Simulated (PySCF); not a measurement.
# GeCl2 (SMILES [Cl][Ge][Cl]): CCSD(T)/STO-3G

Aim: the vertical ionisation energy of GeCl2 at CCSD(T)/STO-3G, from 2 runs. 

The results are computed with PySCF 2.14.0.

4 further runs of the same task are left out: 4 set aside as unsound or not needed.

**Experimental background.**

The values below come from reference works and concern the single bent molecule, in the gas except where a matrix is named.

Gas electron diffraction gives a Ge–Cl bond length of 2.183 Å and a Cl–Ge–Cl angle of 100.3° [2]. Both are thermal averages. Vibrational averaging makes the diffraction distance longer than the equilibrium distance r_e, by roughly 0.01 Å here, so it does not allow a direct test of r_e at the level of thousandths of an ångström.

For the ¹A₁ ground state in the gas, the symmetric stretch ν₁ is 391 cm⁻¹ and the bend ν₂ is 159 cm⁻¹ [3]. Raman spectra of the molecule isolated in solid N₂ at 5 K give ν₁ = 390 cm⁻¹ and ν₃ = 362 cm⁻¹ [4]. The ν₃ value thus belongs to a molecule perturbed by its host and is a looser guide to the free one.

The origin T₀₀ of the transition from ¹A₁ to the triplet ³B₁ lies at 22315.0 cm⁻¹ [3]. It connects vibrational ground levels, so its counterpart is an adiabatic singlet–triplet separation with zero-point energies included, not a vertical excitation.

The enthalpy of formation of the gas from the elements at 298 K is −171 ± 5 kJ/mol [1], which allows a check on energies only to within that margin.

Sources

[1] a printed reference work, on enthalpies of formation of free radicals
[2] a printed reference work, on gas-phase molecular structures, bond lengths and angles
[3] a printed reference work, on spectroscopy of triatomic heavy carbene analogs
[4] a printed reference work, on Raman vibrational frequencies of matrix-isolated small molecules

This is context; the session makes no direct comparison.

## Step 1: Starting point

GeCl2: 3 atoms, total charge 0, spin state singlet. As SMILES, `[Cl][Ge][Cl]`. Geometry: a GFN2-xTB relaxation, a rough one for these elements and not checked as a minimum.

Bond lengths: Ge1–Cl2 2.162 Å, Ge1–Cl3 2.162 Å. Angles: Cl2–Ge1–Cl3 99.5°.

## Step 2: A single-point energy at CCSD(T)/STO-3G

Input file job.py:

```python
# GeCl2
from pyscf import gto, cc

mol = gto.M(
    atom=[
    ('Ge', (0.004890, -0.007110, -0.931180)),
    ('Cl', (1.647840, -0.018820, 0.474730)),
    ('Cl', (-1.652730, 0.025930, 0.456450)),
],
    spin=0,
    basis='sto-3g',
    max_memory=1860,
    verbose=4,
)

mf = mol.RHF()
mf.conv_tol = 1e-10
mf.kernel()
if not mf.converged:
    mf = mf.newton().run(mf.mo_coeff, mf.mo_occ)

mycc = cc.CCSD(mf, frozen=19)
mycc.kernel()
e_t = mycc.ccsd_t()
e_final = mycc.e_tot + e_t
print('E = %.10f Eh' % e_final)
```

The run is started by

```bash
$ OMP_NUM_THREADS=1 python job.py
```

What it wrote:

```text
PySCF version 2.14.0

[INPUT] num. atoms = 3
[INPUT] num. electrons = 66
[INPUT] charge = 0
[INPUT] spin (= nelec alpha-beta = 2S) = 0
[INPUT] symmetry False subgroup None
[INPUT] Mole.unit = angstrom
[INPUT] Symbol           X                Y                Z      unit          X                Y                Z       unit  Magmom
[INPUT]  1 Ge     0.004890000000  -0.007110000000  -0.931180000000 AA    0.009240760749  -0.013435952746  -1.759675172672 Bohr   0.0
[INPUT]  2 Cl     1.647840000000  -0.018820000000   0.474730000000 AA    3.113966297103  -0.035564645664   0.897109683115 Bohr   0.0
[INPUT]  3 Cl    -1.652730000000   0.025930000000   0.456450000000 AA   -3.123207057852   0.049000598410   0.862565489558 Bohr   0.0

nuclear repulsion = 312.606018081434
number of shells = 18
number of NR pGTOs = 108
number of NR cGTOs = 36
basis = sto-3g
ecp = {}

******** <class 'pyscf.scf.hf.RHF'> ********
method = RHF
initial guess = minao
damping factor = 0
level_shift factor = 0
DIIS = <class 'pyscf.scf.diis.CDIIS'>
diis_start_cycle = 1
diis_space = 8
diis_damp = 0
SCF conv_tol = 1e-10
SCF conv_tol_grad = None
SCF max_cycles = 50
direct_scf = True
direct_scf_tol = 1e-13
Set gradient conv threshold to 1e-05
Initial guess from minao.
init E= -2957.62693433405
  HOMO = -0.509910294398007  LUMO = -0.257582527027261  gap/eV = 6.86619
cycle= 1 E= -2960.98674134163  delta_E= -3.36  |g|= 0.24  |ddm|=  2.2
  HOMO = -0.307596443466847  LUMO = 0.0894993874599435  gap/eV = 10.80553
cycle= 2 E= -2961.00209973591  delta_E= -0.0154  |g|= 0.0369  |ddm|= 0.401
  HOMO = -0.301315603690436  LUMO = 0.106956444530588  gap/eV = 11.10965
cycle= 3 E= -2961.0031156422  delta_E= -0.00102  |g|= 0.012  |ddm|= 0.104
  HOMO = -0.303950131953948  LUMO = 0.103377524398869  gap/eV = 11.08395
cycle= 4 E= -2961.00326162241  delta_E= -0.000146  |g|= 0.0038  |ddm|= 0.0445
  HOMO = -0.303387651412917  LUMO = 0.104662644928308  gap/eV = 11.10361
cycle= 5 E= -2961.00327909162  delta_E= -1.75e-05  |g|= 0.000501  |ddm|= 0.0187
  HOMO = -0.303397701469518  LUMO = 0.104632329832554  gap/eV = 11.10306
cycle= 6 E= -2961.00327940358  delta_E= -3.12e-07  |g|= 8.41e-05  |ddm|= 0.00205
  HOMO = -0.303388648172256  LUMO = 0.104644455573517  gap/eV = 11.10315
cycle= 7 E= -2961.00327941312  delta_E= -9.54e-09  |g|= 1.86e-05  |ddm|= 0.000368
  HOMO = -0.303387363059416  LUMO = 0.104644437428237  gap/eV = 11.10311
cycle= 8 E= -2961.00327941354  delta_E= -4.21e-10  |g|= 5.12e-06  |ddm|= 7.34e-05
  HOMO = -0.303387560627277  LUMO = 0.104644599773939  gap/eV = 11.10312
cycle= 9 E= -2961.00327941357  delta_E= -2.91e-11  |g|= 9.57e-07  |ddm|= 2.08e-05
  HOMO = -0.303387532002626  LUMO = 0.104644579247874  gap/eV = 11.10312
Extra cycle  E= -2961.00327941357  delta_E= -3.64e-12  |g|= 4.89e-07  |ddm|= 2.33e-06
converged SCF energy = -2961.00327941357

******** <class 'pyscf.cc.ccsd.CCSD'> ********
CC2 = 0
CCSD nocc = 14, nmo = 17
frozen orbitals 19
max_cycle = 50
direct = 0
conv_tol = 1e-07
conv_tol_normt = 1e-05
diis_space = 6
diis_start_cycle = 0
diis_start_energy_diff = 1e+09
Init t2, MP2 energy = -2961.04063915225  E_corr(MP2) -0.0373597386778161
Init E_corr(CCSD) = -0.0373597386779621
cycle = 1  E_corr(CCSD) = -0.0438020660099399  dE = -0.00644232733  norm(t1,t2) = 0.0517426
cycle = 2  E_corr(CCSD) = -0.0473698537751393  dE = -0.00356778777  norm(t1,t2) = 0.0199213
cycle = 3  E_corr(CCSD) = -0.0488633698381147  dE = -0.00149351606  norm(t1,t2) = 0.00941627
cycle = 4  E_corr(CCSD) = -0.0493069942433112  dE = -0.000443624405  norm(t1,t2) = 0.00274618
cycle = 5  E_corr(CCSD) = -0.0492470008106417  dE = 5.99934327e-05  norm(t1,t2) = 0.000807194
cycle = 6  E_corr(CCSD) = -0.0492509245174874  dE = -3.92370685e-06  norm(t1,t2) = 0.000121022
cycle = 7  E_corr(CCSD) = -0.0492492791936113  dE = 1.64532388e-06  norm(t1,t2) = 3.83901e-05
cycle = 8  E_corr(CCSD) = -0.0492488900500693  dE = 3.89143542e-07  norm(t1,t2) = 1.09803e-05
cycle = 9  E_corr(CCSD) = -0.0492487324233581  dE = 1.57626711e-07  norm(t1,t2) = 3.96945e-06
cycle = 10  E_corr(CCSD) = -0.0492488263175085  dE = -9.38941504e-08  norm(t1,t2) = 9.96275e-07
CCSD converged
E(CCSD) = -2961.052528239889  E_corr = -0.04924882631750849
CCSD(T) correction = -0.00223336825897701
E = -2961.0547616081 Eh
```

It took 1.1 s on 1 thread of Arm Neoverse V1, shared host; peak memory 0.12 GiB.

## Step 3: The doublet cation

Input file job.py:

```python
from pyscf import gto, cc

mol = gto.M(
    atom='Ge 0.004890 -0.007110 -0.931180; Cl 1.647840 -0.018820 0.474730; Cl -1.652730 0.025930 0.456450',
    verbose=3,
    spin=1,
    max_memory=1860,
    basis='sto-3g',
    charge=1,
)

mf = mol.UHF()
mf.conv_tol = 1e-10
mf.kernel()
if not mf.converged:
    mf = mf.newton().run(mf.mo_coeff, mf.mo_occ)

mycc = cc.CCSD(mf, frozen=19)
mycc.kernel()
e_t = mycc.ccsd_t()
energy = mycc.e_tot + e_t
print('E = %.10f Eh' % energy)
```

The run is started by

```bash
$ OMP_NUM_THREADS=1 python job.py
```

What it wrote:

```text
converged SCF energy = -2960.71340354075  <S^2> = 0.76973581  2S+1 = 2.0196394
E(UCCSD) = -2960.772967289472  E_corr = -0.05956374872639241
UCCSD(T) correction = -0.00437437282794646
E = -2960.7773416623 Eh
```

Wall time 1.2 s (1 thread of Arm Neoverse V1, shared host); peak memory 0.12 GiB.

## Step 4: Results

At CCSD(T)/STO-3G, 19 core orbitals frozen:

| quantity | value |
| --- | --- |
| singlet GeCl2: total energy | -2961.05476 Eh |
| singlet GeCl2: dipole moment (Hartree–Fock density) | 2.90 D |
| singlet GeCl2: HOMO energy (Hartree–Fock orbitals) | -8.26 eV |
| singlet GeCl2: LUMO energy (Hartree–Fock orbitals) | 2.85 eV |
| singlet GeCl2: HOMO–LUMO gap (Hartree–Fock orbitals) | 11.10 eV |
| singlet GeCl2: correlation energy (19 core orbitals frozen) | -51.5 mEh |
| singlet GeCl2: (T) correction | -2.23 mEh |
| singlet GeCl2: T1 diagnostic | 0.010 |
| doublet cation: total energy | -2960.77734 Eh |
| doublet cation: HOMO energy (Hartree–Fock orbitals) (highest over α and β) | -17.05 eV |
| doublet cation: LUMO energy (Hartree–Fock orbitals) (lowest over α and β) | -7.49 eV |
| doublet cation: correlation energy (19 core orbitals frozen) | -63.9 mEh |
| doublet cation: (T) correction | -4.37 mEh |
| doublet cation: ⟨S²⟩ of the reference determinant | 0.770 |
| doublet cation: T1 diagnostic | 0.021 |
| vertical ionisation energy (to the doublet cation) | 7.549 eV |

The vertical ionisation energy comes to 7.55 eV (728 kJ/mol). In a minimal basis such a difference can be off by several eV, whatever the method. The triples (singlet GeCl2) make up 4.3 % of the correlation energy. Mulliken charges (doublet cation) of the mean-field density run from -0.09 on Cl3 to +1.19 on Ge1. The triples (doublet cation) make up 6.8 % of the correlation energy.
